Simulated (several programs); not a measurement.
SrTe (rocksalt) from semi-empirical methods to plane-wave DFT

Measured values to be reproduced:
- volume: 36.93 Å³ an atom (from the lattice constants; cubic cell edge; a printed reference work on rock salt and zinc blende crystal structures)

SrTe in the rocksalt structure, relaxed with r2SCAN in the unnamed code, was computed with several methods. Space group Fm-3m (No. 225), cubic; a = 6.706 Å in the conventional setting, 37.69 Å³ an atom. Sr is surrounded by 6 Te at 3.35 Å; Te is surrounded by 6 Sr at 3.35 Å. Calculated for a static, non-magnetic cell.

```xyz
2
Lattice="0.0000 3.3528 3.3528 3.3528 0.0000 3.3528 3.3528 3.3528 0.0000" Properties=species:S:1:pos:R:3 pbc="T T T"
Sr    0.0000    0.0000    0.0000
Te    3.3528    3.3528    3.3528
```

Gaps and times are for a single point on this cell; volume and bulk modulus come from each method's own relaxation or energy curve at fixed shape. Times are rough, from shared hosts (Arm Neoverse N1; NVIDIA H100 80GB HBM3). A dagger marks a closed or tiny gap in a crystal that DFT finds insulating: a failure of the method or a wrong SCF state. A star marks a curve whose lowest point is an end point. PM6 (MOPAC), PM7 (MOPAC), GFN1-xTB (tblite), GFN2-xTB (tblite) treat a cluster of cells at its zone centre, which samples few k points: where these miss a band edge, the gap comes out too large for that reason alone. Gaps from k meshes are read at a limited set of points (mesh, symmetry points, PBE's band edges), so each method's own least gap may be somewhat smaller. xTB and the PM methods were fitted mostly to molecules, and can miss a solid's gap by electronvolts. Minimal bases can be far off for gaps. Times of the plane-wave ladder aren't listed, since it ran on unlike processors and cards. GLLB-SC's gap includes the derivative discontinuity. G0W0 is at finite bands, cutoff and mesh. d marks a direct gap, i an indirect one (no mark: not told apart), a dash a value that wasn't computed or didn't pass its checks.

```csv
method,kind,gap (eV),own volume (Å³/atom),bulk modulus (GPa),atoms computed,processor time
light PBE (260 eV and a coarse mesh),light plane-wave,1.77 i,–,–,2,1.5 s
PM6 (MOPAC),semi-empirical,4.67,–,–,cluster,–
PM7 (MOPAC),semi-empirical,7.88,–,–,cluster,–
PBE,semilocal,1.77 i,37.86,32,2,–
PBE/SZV (CP2K),small basis,1.87 d,42.18*,28*,2,–
GFN1-xTB (tblite),tight binding,3.85,–,–,cluster,–
r2SCAN,semilocal,2.17 i,37.69,35,2,–
PBE+SOC,semilocal,1.49 i,–,–,2,–
G0W0@PBE (260 eV screening cutoff),many-body,2.96,–,–,2,–
GFN2-xTB (tblite),tight binding,0.03†,–,–,cluster,–
PBE/DZVP (CP2K),small basis,2.13 i,38.09,33,2,–
G0W0@r2SCAN (180 eV screening cutoff),many-body,3.19,–,–,2,–
GLLB-SC (GPAW),model potential,3.53,–,–,2,–
PBE/single zeta (GPAW),small basis,1.92 i,–,–,2,–
G0W0@HSE06 (180 eV screening cutoff),many-body,3.27,–,–,2,–
G0W0@PBE0 (180 eV screening cutoff),many-body,3.48,–,–,2,–
PBE0,hybrid,3.15 i,–,–,2,–
HSE06,hybrid,2.49 i,–,–,2,–
```

Against HSE06 (2.49 eV) and with closed or daggered gaps left aside, the nearest gap at the points sampled is that of r2SCAN (-0.32 eV) and the farthest that of PM7 (MOPAC) (+5.39 eV). HSE06 is only a yardstick of convenience, and nearness to it can be luck.

Volumes against r2SCAN's: PBE +0.5 %, PBE/DZVP (CP2K) +1.1 %.

Comparison with experiment:
- Volume, measured 36.93 Å³ an atom: PBE +2.5 %, r2SCAN +2.1 %, PBE/DZVP (CP2K) +3.1 %.
The calculations are for a static lattice; samples hold vibrations, temperature and, in optical gaps, excitons. A measured value is shown where most reports agree with it, and only for the quantities listed.

Only the rows marked +SOC include spin-orbit coupling.
